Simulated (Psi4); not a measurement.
# OF2 (oxygen difluoride) at TPSS/4ZaPa-NR (density fitting, sweep point 3), part 2 of 2

Psi4 1.11. The steps go on from the part before.

**3. The doublet anion, same level**

The input, calc.dat:

```
memory 1.6 GB

molecule {
  -1 2
  F      1.80145702    -0.64243129     0.92269657
  O      0.00098266     1.06563546     0.11723861
  F     -1.80243967    -0.42322306    -1.03993518
  units bohr
  symmetry c1
}

set globals {
  basis 4ZaPa-NR
  reference uks
  puream true
  scf_type df
  dft_radial_points 99
  dft_spherical_points 590
  maxiter 100
}

E, wfn = energy("tpss", return_wfn=True)
```

The run is started by

```bash
$ psi4 -n 1 calc.dat calc.out
```

calc.out:

```text
Psi4 1.11 release

   => Loading Basis Set <=

    Name: 4ZAPA-NR
    Role: ORBITAL
    Keyword: BASIS

         ---------------------------------------------------------
                                   SCF
                              UKS Reference
                        1 Threads,   1525 MiB Core
         ---------------------------------------------------------

  ==> Geometry <==

    Molecular point group: c1
    Full point group: Cs

    Geometry (in Bohr), charge = -1, multiplicity = 2:

       Center              X                  Y                   Z               Mass
    ------------   -----------------  -----------------  -----------------  -----------------
         F            2.026268380982    -0.585820286374     0.000000000000    18.998403162730
         O            0.060654645667     1.130083298430     0.000000000000    15.994914619570
         F           -2.077334034786    -0.365606300196    -0.000000000000    18.998403162730

  Running in c1 symmetry.

  Rotational constants: A =      2.06805  B =      0.37526  C =      0.31762 [cm^-1]
  Rotational constants: A =  61998.71944  B =  11249.89325  C =   9522.07761 [MHz]
  Nuclear repulsion =   74.899326465637344

  Charge       = -1
  Multiplicity = 2
  Electrons    = 27
  Nalpha       = 14
  Nbeta        = 13

  ==> Algorithm <==

  SCF Algorithm Type is DF.
  DIIS enabled.
  MOM disabled.
  Fractional occupation disabled.
  Guess Type is SAD.
  Energy threshold   = 1.00e-06
  Density threshold  = 1.00e-06
  Integral threshold = 1.00e-12

  ==> Primary Basis <==

  Basis Set: 4ZAPA-NR
    Blend: 4ZAPA-NR
    Number of shells: 57
    Number of basis functions: 213
    Number of Cartesian functions: 270
    Spherical Harmonics?: true
    Max angular momentum: 4

  ==> DFT Potential <==

   => LibXC <=

    Version 7.1.2

   => Composite Functional: TPSS <=

    TPSS Meta-GGA XC Functional

    Deriv               =              1
    GGA                 =           TRUE
    Meta                =           TRUE

    Exchange Hybrid     =          FALSE
    MP2 Hybrid          =          FALSE

   => Exchange Functionals <=

    1.0000   XC_MGGA_X_TPSS

   => Correlation Functionals <=

    1.0000   XC_MGGA_C_TPSS

   => LibXC Density Thresholds  <==

    XC_MGGA_C_TPSS:  1.00E-15
    XC_MGGA_X_TPSS:  1.00E-15

   => Molecular Quadrature <=

    Radial Scheme          =       TREUTLER
    Pruning Scheme         =           NONE
    Nuclear Scheme         =       TREUTLER

    Blocking Scheme        =         OCTREE
    BS radius alpha        =              1
    Pruning alpha          =              1
    Radial Points          =             99
    Spherical Points       =            590
    Total Points           =         172627
    Total Blocks           =           1313
    Max Points             =            256
    Max Functions          =            213
    Weights Tolerance      =       1.00E-15

   => Loading Basis Set <=

    Name: (4ZAPA-NR AUX)
    Role: JKFIT
    Keyword: DF_BASIS_SCF

  ==> Integral Setup <==

  DFHelper Memory: AOs need 0.213 GiB; user supplied 0.213 GiB.
  SCF_SUBTYPE=INCORE selected. In-core MEM_DF algorithm will be used.
  Using in-core AOs.

  ==> MemDFJK: Density-Fitted J/K Matrices <==

    J tasked:                   Yes
    K tasked:                    No
    wK tasked:                   No
    Memory [MiB]:               218
    Algorithm:                 Core
    Schwarz Cutoff:           1E-12
    Mask sparsity (%):       0.4100
    Fitting Condition:        1E-10

   => Auxiliary Basis Set <=

  Basis Set: (4ZAPA-NR AUX)
    Blend: AUG-CC-PV5Z-JKFIT
    Number of shells: 117
    Number of basis functions: 585
    Number of Cartesian functions: 900
    Spherical Harmonics?: true
    Max angular momentum: 6

  Cached 33.4% of DFT collocation blocks in 0.767 [GiB].

  Minimum eigenvalue in the overlap matrix is 2.2014952051E-04.
  Reciprocal condition number of the overlap matrix is 2.8083069953E-05.
    Using symmetric orthogonalization.

  ==> Pre-Iterations <==

  SCF Guess: Superposition of Atomic Densities via on-the-fly atomic UHF (no occupation information).

   -------------------------
    Irrep   Nso     Nmo
   -------------------------
     A        213     213
   -------------------------
    Total     213     213
   -------------------------

  ==> Iterations <==

                           Total Energy        Delta E     RMS |[F,P]|

   @DF-UKS iter SAD:  -274.54633118576419   -2.74546e+02   0.00000e+00
   @DF-UKS iter   1:  -274.65414928773663   -1.07818e-01   2.97997e-03 DIIS/ADIIS
   @DF-UKS iter   2:  -272.19732592148944    2.45682e+00   9.48632e-03 DIIS/ADIIS
   @DF-UKS iter   3:  -274.74963590358226   -2.55231e+00   1.85249e-03 DIIS/ADIIS
   @DF-UKS iter   4:  -274.79614151635911   -4.65056e-02   9.31749e-04 DIIS/ADIIS
   @DF-UKS iter   5:  -274.80716210236778   -1.10206e-02   4.24336e-04 DIIS/ADIIS
   @DF-UKS iter   6:  -274.80920566134120   -2.04356e-03   1.69031e-04 DIIS/ADIIS
   @DF-UKS iter   7:  -274.80980518851175   -5.99527e-04   2.32415e-05 DIIS
   @DF-UKS iter   8:  -274.80977739681111    2.77917e-05   4.96104e-05 DIIS
   @DF-UKS iter   9:  -274.80981566769447   -3.82709e-05   7.93366e-06 DIIS
   @DF-UKS iter  10:  -274.80981684010732   -1.17241e-06   2.25239e-06 DIIS
   @DF-UKS iter  11:  -274.80981694553458   -1.05427e-07   5.77013e-07 DIIS
  Energy and wave function converged.

  ==> Post-Iterations <==

   Electrons on quadrature grid:
      Nalpha   =   13.9999998096 ; deviation = -1.904e-07
      Nbeta    =   12.9999998107 ; deviation = -1.893e-07
      Ntotal   =   26.9999996203 ; deviation = -3.797e-07

   @Spin Contamination Metric:   2.033148150E-03
   @S^2 Expected:                7.500000000E-01
   @S^2 Observed:                7.520331482E-01
   @S   Expected:                5.000000000E-01
   @S   Observed:                5.000000000E-01

    Orbital Energies [Eh]
    ---------------------

    Alpha Occupied:

       1A    -24.166068     2A    -24.166052     3A    -18.731172
       4A     -0.967420     5A     -0.862037     6A     -0.578451
       7A     -0.280377     8A     -0.237063     9A     -0.198622
      10A     -0.113522    11A     -0.109198    12A     -0.099089
      13A      0.023172    14A      0.151757

    Alpha Virtual:

      15A      0.175617    16A      0.186462    17A      0.229510
      18A      0.231126    19A      0.251878    20A      0.287365
      21A      0.309074    22A      0.314125    23A      0.320865
      24A      0.324282    25A      0.366668    26A      0.443146
      27A      0.454900    28A      0.653281    29A      0.655394
      30A      0.672637    31A      0.675394    32A      0.676000
      33A      0.751493    34A      0.756737    35A      0.790243
      36A      0.791428    37A      0.809228    38A      0.846573
      39A      0.847666    40A      0.849162    41A      0.869723
      42A      0.899353    43A      0.917410    44A      0.942099
      45A      1.000412    46A      1.108280    47A      1.169467
      48A      1.187137    49A      1.199163    50A      1.235708
      51A      1.267300    52A      1.402874    53A      1.442943
      54A      1.465552    55A      1.485749    56A      1.523774
      57A      1.545311    58A      1.562000    59A      1.570825
      60A      1.578845    61A      1.606892    62A      1.649044
      63A      1.702726    64A      1.732315    65A      1.738626
      66A      1.784890    67A      1.855953    68A      1.933921
      69A      1.938096    70A      1.946544    71A      1.961277
      72A      2.009368    73A      2.041222    74A      2.042011
      75A      2.043236    76A      2.108919    77A      2.118493
      78A      2.143211    79A      2.144477    80A      2.217271
      81A      2.258214    82A      2.296438    83A      2.335986
      84A      2.395716    85A      2.401190    86A      2.491287
      87A      2.492094    88A      2.757373    89A      2.804008
      90A      2.887256    91A      3.299551    92A      3.405745
      93A      3.527542    94A      3.550228    95A      3.569925
      96A      3.744038    97A      3.810803    98A      3.838508
      99A      3.925958   100A      4.017480   101A      4.031663
     102A      4.096241   103A      4.119893   104A      4.234181
     105A      4.284661   106A      4.629121   107A      4.644727
     108A      4.779828   109A      4.960686   110A      4.996824
     111A      5.039598   112A      5.043379   113A      5.059685
     114A      5.061576   115A      5.093523   116A      5.140699
     117A      5.149283   118A      5.215152   119A      5.343329
     120A      5.357526   121A      5.521062   122A      5.548008
     123A      5.597006   124A      5.598598   125A      5.665059
     126A      5.796969   127A      5.813397   128A      5.822675
     129A      5.833912   130A      5.929213   131A      6.107404
     132A      6.120344   133A      6.295941   134A      6.327988
     135A      6.463731   136A      6.651648   137A      6.959796
     138A      7.324723   139A      9.371665   140A      9.404400
     141A      9.423681   142A      9.592125   143A      9.648262
     144A      9.655862   145A      9.707479   146A      9.920936
     147A      9.921667   148A     10.144287   149A     10.851781
     150A     11.139251   151A     11.331166   152A     11.427637
     153A     11.545234   154A     11.567533   155A     11.615041
     156A     12.016353   157A     12.019905   158A     12.074335
     159A     12.079046   160A     12.084722   161A     12.093091
     162A     12.093695   163A     12.094015   164A     12.095705
     165A     12.143484   166A     12.224869   167A     12.262766
     168A     12.317858   169A     12.381921   170A     12.445328
     171A     12.450796   172A     12.454492   173A     12.477898
     174A     12.562333   175A     12.760985   176A     12.986092
     177A     13.020959   178A     13.058456   179A     13.317972
     180A     13.322658   181A     13.371472   182A     13.484581
     183A     13.511113   184A     13.625507   185A     14.301524
     186A     14.729475   187A     15.200329   188A     15.203513
     189A     15.215076   190A     15.219786   191A     15.283306
     192A     15.303520   193A     15.348654   194A     15.362323
     195A     15.752707   196A     15.764411   197A     15.820295
     198A     15.860032   199A     16.412838   200A     16.702747
     201A     16.721396   202A     16.725296   203A     16.731541
     204A     16.850361   205A     16.870998   206A     16.885073
     207A     16.923449   208A     17.119858   209A     17.402347
     210A     17.466432   211A     24.756168   212A     30.387098
     213A     30.891650

    Beta Occupied:

       1A    -24.159900     2A    -24.159881     3A    -18.715860
       4A     -0.945998     5A     -0.850052     6A     -0.557057
       7A     -0.267177     8A     -0.211362     9A     -0.190689
      10A     -0.108303    11A     -0.099208    12A     -0.087695
      13A      0.033163

    Beta Virtual:

      14A      0.187792    15A      0.189461    16A      0.205143
      17A      0.249112    18A      0.253137    19A      0.259582
      20A      0.297804    21A      0.312617    22A      0.319175
      23A      0.324446    24A      0.333340    25A      0.374942
      26A      0.447801    27A      0.461728    28A      0.656388
      29A      0.658415    30A      0.674904    31A      0.679258
      32A      0.694365    33A      0.756143    34A      0.759201
      35A      0.793986    36A      0.798646    37A      0.814490
      38A      0.852073    39A      0.853043    40A      0.853426
      41A      0.875303    42A      0.907588    43A      0.921853
      44A      0.943941    45A      1.008640    46A      1.115450
      47A      1.170306    48A      1.187554    49A      1.204308
      50A      1.238710    51A      1.273036    52A      1.405412
      53A      1.447688    54A      1.474111    55A      1.489007
      56A      1.533088    57A      1.554049    58A      1.566077
      59A      1.578674    60A      1.580311    61A      1.614007
      62A      1.658050    63A      1.704105    64A      1.735059
      65A      1.741584    66A      1.789166    67A      1.863941
      68A      1.937712    69A      1.941469    70A      1.951964
      71A      1.968886    72A      2.016362    73A      2.046607
      74A      2.049940    75A      2.051968    76A      2.115913
      77A      2.123060    78A      2.147540    79A      2.154169
      80A      2.221198    81A      2.260719    82A      2.307255
      83A      2.344245    84A      2.402098    85A      2.411635
      86A      2.499313    87A      2.507215    88A      2.763390
      89A      2.807392    90A      2.897956    91A      3.313632
      92A      3.427339    93A      3.539809    94A      3.555443
      95A      3.574722    96A      3.752102    97A      3.815798
      98A      3.851148    99A      3.938273   100A      4.025042
     101A      4.046149   102A      4.104529   103A      4.129491
     104A      4.242197   105A      4.301672   106A      4.639423
     107A      4.657521   108A      4.809477   109A      4.994203
     110A      5.005398   111A      5.043486   112A      5.055066
     113A      5.064840   114A      5.065808   115A      5.099532
     116A      5.147897   117A      5.157243   118A      5.224143
     119A      5.354158   120A      5.371202   121A      5.538936
     122A      5.558231   123A      5.610699   124A      5.614215
     125A      5.676877   126A      5.802737   127A      5.820701
     128A      5.829408   129A      5.839210   130A      5.942515
     131A      6.119417   132A      6.131149   133A      6.308198
     134A      6.340677   135A      6.475944   136A      6.663700
     137A      6.978702   138A      7.343745   139A      9.390730
     140A      9.427099   141A      9.445447   142A      9.612901
     143A      9.659595   144A      9.673374   145A      9.727911
     146A      9.936590   147A      9.938899   148A     10.166140
     149A     10.888922   150A     11.166594   151A     11.366136
     152A     11.469171   153A     11.568413   154A     11.602725
     155A     11.648866   156A     12.029930   157A     12.036739
     158A     12.085684   159A     12.090496   160A     12.096415
     161A     12.104527   162A     12.105229   163A     12.105511
     164A     12.107580   165A     12.162186   166A     12.236560
     167A     12.279695   168A     12.334405   169A     12.396294
     170A     12.452925   171A     12.467069   172A     12.475539
     173A     12.486418   174A     12.579415   175A     12.769182
     176A     13.022512   177A     13.032776   178A     13.079432
     179A     13.350255   180A     13.366548   181A     13.397115
     182A     13.501147   183A     13.539411   184A     13.647981
     185A     14.319310   186A     14.753188   187A     15.213964
     188A     15.217477   189A     15.228546   190A     15.233597
     191A     15.300461   192A     15.320581   193A     15.365704
     194A     15.379287   195A     15.772123   196A     15.783365
     197A     15.842281   198A     15.876494   199A     16.429997
     200A     16.715915   201A     16.734243   202A     16.737565
     203A     16.745431   204A     16.865897   205A     16.891085
     206A     16.905780   207A     16.943454   208A     17.141831
     209A     17.424579   210A     17.492130   211A     24.775144
     212A     30.396959   213A     30.904538

    Final Occupation by Irrep:
              A
    DOCC [    13 ]
    SOCC [     1 ]
    NA   [    14 ]
    NB   [    13 ]

  @DF-UKS Final Energy:  -274.80981694553458

   => Energetics <=

    Nuclear Repulsion Energy =             74.8993264656373441
    One-Electron Energy =                -538.4815733132597870
    Two-Electron Energy =                 218.4593648995746662
    DFT Exchange-Correlation Energy =     -29.6869349974867660
    Empirical Dispersion Energy =           0.0000000000000000
    VV10 Nonlocal Energy =                  0.0000000000000000
    Total Energy =                       -274.8098169455345783

  UHF NO Occupations:
  HONO-2 :   12  A 1.9997250
  HONO-1 :   13  A 1.9994827
  HONO-0 :   14  A 1.0000000
  LUNO+0 :   15  A 0.0005173
  LUNO+1 :   16  A 0.0002750
  LUNO+2 :   17  A 0.0001120
  LUNO+3 :   18  A 0.0000510

Computation Completed

Properties will be evaluated at   0.000000,   0.000000,   0.000000 [a0]

Properties computed using the SCF density matrix

 Multipole Moments:

 ------------------------------------------------------------------------------------
     Multipole            Electronic (a.u.)      Nuclear  (a.u.)        Total (a.u.)
 ------------------------------------------------------------------------------------

 L = 1.  Multiply by 2.5417464519 to convert [e a0] to [Debye]
 Dipole X            :         -0.0188219            0.0256463            0.0068244
 Dipole Y            :         -0.3566720            0.4778271            0.1211551
 Dipole Z            :         -0.0000000            0.0000000           -0.0000000
 Magnitude           :                                                    0.1213472

 ------------------------------------------------------------------------------------

	total time  =        112 seconds =       1.87 minutes

    Psi4 run time: 0:01:52.73
```

Wall time 1.9 min (1 thread of Intel Xeon at 2.70GHz, shared host); peak memory 1.2 GiB.

**4. Outcome**

The summary covers parts 1 to 2.

Level: TPSS/4ZaPa-NR (density fitting, sweep point 3).

| quantity | value |
| --- | --- |
| singlet OF2: total energy | -274.83652 Eh |
| singlet OF2: dipole moment | 0.26 D |
| singlet OF2: HOMO energy | -7.70 eV |
| singlet OF2: LUMO energy | -3.47 eV |
| singlet OF2: HOMO–LUMO gap | 4.23 eV |
| doublet anion: total energy | -274.80982 Eh |
| doublet anion: HOMO energy (highest over α and β) | 4.13 eV |
| doublet anion: LUMO energy (lowest over α and β) | 4.78 eV |
| doublet anion: ⟨S²⟩ | 0.752 |
| vertical electron affinity (to the doublet anion) | -0.727 eV |

What this shows: The anion lies 0.73 eV (70.1 kJ/mol) above the neutral: the electron isn't bound at this level, and such a value depends on the basis. Without diffuse functions anions come out too high. The HOMO (doublet anion) lies at positive energy, 4.13 eV, as semi-local functionals often give for anions; only total energies tell whether the electron is bound.
